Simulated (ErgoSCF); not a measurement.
# NaF (SMILES [F][Na]): levels of theory compared

We compute a comparison of 6 runs (HF/STO-3G, HF/3-21G, HF/def2-SVP, CAM-B3LYP/pcseg-1, UB3LYP/cc-pVDZ, BLYP/Turbomole-TZVP) of NaF. 

Program for the calculation: ErgoSCF 3.8.

10 further runs of the same task are left out: 7 that didn't finish, 3 set aside as unsound or not needed.

**What is known from experiment.**

All values here are compiled ones from reference works and refer to the gas-phase monomer, not to the rock-salt crystal, where the Na–F distance is much longer, nor to the dimer Na₂F₂, which is also present in the vapour. They serve as general benchmarks rather than fine tests.

Structural measurements give the equilibrium Na–F distance, listed as 192.6 pm [2] and as 1.93 Å [1]; the second agrees with the first after rounding.

Vibrational spectroscopy gives a harmonic stretching wavenumber of 536 cm⁻¹ for the gas-phase molecule [7]. Another compilation has 536.1 cm⁻¹ and calls it the fundamental [2], but this too is most probably the harmonic constant. The distinction matters for a calculation, because anharmonicity places the fundamental of NaF below its harmonic wavenumber by roughly 7 cm⁻¹, far more than the last digit quoted.

Electrical measurements give the dipole moment, which is large, as expected for a strongly ionic molecule. The compiled magnitudes are 8.12 D [1] and 8.16 D [6], with a further entry of 27.22 × 10⁻³⁰ C m [2], which is equivalent to the higher of the two. The difference of 0.04 D, or about half a per cent, is probably not scatter: the lower value appears to refer to the equilibrium distance and the higher to the vibrational ground state.

Thermochemical data give the enthalpy of formation of the gas from the elements as −69.2 kcal/mol at 298.15 K [8]; this is an old compiled value. For the energy needed to break the bond, the tabulated figures are 113.9 kcal/mol [4], 114.5 kcal/mol [5] and 115 kcal/mol [3]. These three span 1.1 kcal/mol, or about one per cent of the bond energy.

Sources

[1] a printed reference work, on thermodynamic properties and molecular dipole moments tables
[2] a printed reference work, on ionic bonding in gas-phase alkali halide molecules
[3] a printed reference work, on lone pairs, electronegativity and diatomic bond energies
[4] a printed reference work, on bonding in heteronuclear diatomic molecules
[5] a printed reference work, on polar covalence and bond energies of gaseous halides
[6] a printed reference work, on bond lengths and dipole moments of small molecules
[7] a printed reference work, on vibrational frequencies versus valence and coordination number
[8] a printed reference work, on thermodynamic tables of gaseous halides and elements

This is context; the session makes no direct comparison.

## (1) The structure to begin with

The species is NaF (2 atoms), meant as a singlet with charge 0. As SMILES, `[F][Na]`. The coordinates come from a PBE0-D4/def2-TZVP relaxation.

Bond lengths: F1–Na2 1.922 Å.

## (2) The energy at HF/STO-3G (run 1)

Contents of run.inp:

```
set_nthreads(1)
molecule_inline Angstrom
F       -0.804100       0.240100      -0.422400
Na       0.833600      -0.300300       0.426500
EOF
scf.output_mulliken_pop = 1
spin_polarization = 0
scf.use_diagonalization = 1
scf.max_number_of_iterations = 120
tmpdir = "."
charge = 0
basis = "STO-3G"
run "HF"
```

The basis set STO-3G is read from a file made from the Basis Set Exchange's data (not shown).

The run is started by

```bash
$ ergo run.inp
```

The log of the run:

```text
[...]
INSC SCF_general constructor, number of basis functions: 14
[...]
INSC Energy   1 =       -220.31125135254
[...]
INDE E_LUMO =          0.44417517214
[...]
INSC Energy  11 =       -257.81729920118  ( diff     -0.000000000000114 )
[...]
RESC CONVERGED after  11 iterations.
RESC FINAL ENERGY:       -257.81729920118
[...]
INSC SCF: dipole_moment_x [atomic units] =       2.30178484
INSC SCF: dipole_moment_y [atomic units] =      -0.75953137
INSC SCF: dipole_moment_z [atomic units] =       1.19312765
[...]
```

It took 0.66 s on 1 thread of Arm Neoverse V1, shared host; peak memory 0.26 GiB.

## (3) A single-point energy at HF/3-21G (run 2)

Contents of job.ego:

```
set_nthreads(1)
molecule_inline Angstrom
F     -0.804100     0.240100    -0.422400
Na     0.833600    -0.300300     0.426500
EOF
basis = "3-21G"
scf.output_mulliken_pop = 1
scf.use_diagonalization = 1
scf.max_number_of_iterations = 120
spin_polarization = 0
tmpdir = "."
run "HF"
```

The basis set 3-21G is read from a file made from the Basis Set Exchange's data (not shown).

The run is started by

```bash
$ ergo < job.ego
```

The log of the run:

```text
[...]
INSC SCF_general constructor, number of basis functions: 22
[...]
INSC Energy   1 =       -164.71028938862
[...]
INDE E_LUMO =         -0.00702122468
[...]
INSC Energy  16 =       -259.76478381989  ( diff     -0.000000000001876 )
[...]
RESC CONVERGED after  16 iterations.
RESC FINAL ENERGY:       -259.76478381989
[...]
INSC SCF: dipole_moment_x [atomic units] =       2.60003862
INSC SCF: dipole_moment_y [atomic units] =      -0.85794765
INSC SCF: dipole_moment_z [atomic units] =       1.34772717
[...]
```

Wall time 0.85 s (1 thread of Arm Neoverse V1, shared host); peak memory 0.26 GiB.

Runs 3 to 4 aren't shown in full; the table further down has their settings and results.

## (4) The energy at UB3LYP/cc-pVDZ (run 5)

Contents of geom.xyz:

```xyz
2
FNa
F     -0.804100     0.240100    -0.422400
Na     0.833600    -0.300300     0.426500
```

Contents of run.inp:

```
set_nthreads(1)
molecule "geom.xyz"
scf.output_mulliken_pop = 1
scf.use_diagonalization = 1
scf.starting_guess_disturbance = 0.1
charge = 0
basis = "cc-pVDZ"
scf.force_unrestricted = 1
scf.max_number_of_iterations = 80
tmpdir = "."
XC.type = "GC2"
run "B3LYP-G"
```

The basis set cc-pVDZ is read from a file made from the Basis Set Exchange's data (not shown).

The run is started by

```bash
$ ergo run.inp
```

The log of the run:

```text
[...]
INDF Weighted mixed functional:
[...]
INSC Energy   1 =       -117.18420710064
[...]
INDE E_LUMO =         -0.06665442387
[...]
INSC Energy  23 =       -262.18521293029  ( diff     -0.000000000008299 )
[...]
RESC CONVERGED after  23 iterations.
RESC FINAL ENERGY:       -262.18521293029
RESC FINAL <S2> =          0.00000000000
[...]
INSC SCF: dipole_moment_x [atomic units] =       2.52646313
INSC SCF: dipole_moment_y [atomic units] =      -0.83366115
INSC SCF: dipole_moment_z [atomic units] =       1.30959363
[...]
```

Run time: 16 s. Hardware: 1 thread of Arm Neoverse V1, shared host; peak memory 0.26 GiB.

## (5) The energy at BLYP/Turbomole-TZVP (run 6)

Contents of input.xyz:

```xyz
2

F     -0.804100     0.240100    -0.422400
Na     0.833600    -0.300300     0.426500
```

The run is started by

```bash
$ ergo -m input.xyz -e 'set_nthreads(1)' -e 'charge = 0' -e 'scf.max_number_of_iterations = 80' -e 'tmpdir = "."' -e 'basis = "Turbomole-TZVP"' -e 'scf.output_mulliken_pop = 1' -e 'run "BLYP"'
```

The log of the run:

```text
[...]
INDF Weighted mixed functional:
[...]
INSC Energy   1 =       -147.00474119164
[...]
INDE PURIFICATION CONVERGED after 40 iterations
[...]
INDE PURIFICATION CONVERGED after 36 iterations
[...]
INDE PURIFICATION CONVERGED after 44 iterations
[...]
INDE PURIFICATION CONVERGED after 44 iterations
[...]
INDE E(LUMO) - E(HOMO) <=          0.09598835807 =          2.61197629902 eV
[...]
INSC Energy  27 =       -262.20392691645  ( diff      0.000000000000000 )
[...]
RESC CONVERGED after  27 iterations.
RESC FINAL ENERGY:       -262.20392691645
[...]
INSC SCF: dipole_moment_x [atomic units] =       2.67397014
INSC SCF: dipole_moment_y [atomic units] =      -0.88234699
INSC SCF: dipole_moment_z [atomic units] =       1.38604698
[...]
```

Wall time 3.6 s (1 thread of Arm Neoverse V1, shared host); peak memory 0.26 GiB.

## (6) The series

```
run                level  integration grid  radint  energy (Eh)  dipole moment (D)  wall time
  1            HF/STO-3G                 –       –  -257.817299               6.87     0.66 s
  2             HF/3-21G                 –       –  -259.764784               7.76     0.85 s
  3          HF/def2-SVP                 –       –  -261.178731               8.17      2.1 s
  4    CAM-B3LYP/pcseg-1             Turbo   1e-11  -262.111142               7.61      2.2 s
  5       UB3LYP/cc-pVDZ               GC2       –  -262.185213               7.54       16 s
  6  BLYP/Turbomole-TZVP             Turbo       –  -262.203927               7.98      3.6 s
```

## (7) Outcome

```
            quantity          value
 run 6: total energy  -262.20393 Eh
run 6: dipole moment         7.98 D
```

In words: The dipole moment (its size) runs from 6.87 D (HF/STO-3G) to 8.17 D (HF/def2-SVP). Totals of different functionals can't be ranked against each other. In run 1 the basis is minimal, so the values are rough. All runs together took 25 s, the longest 16 s.
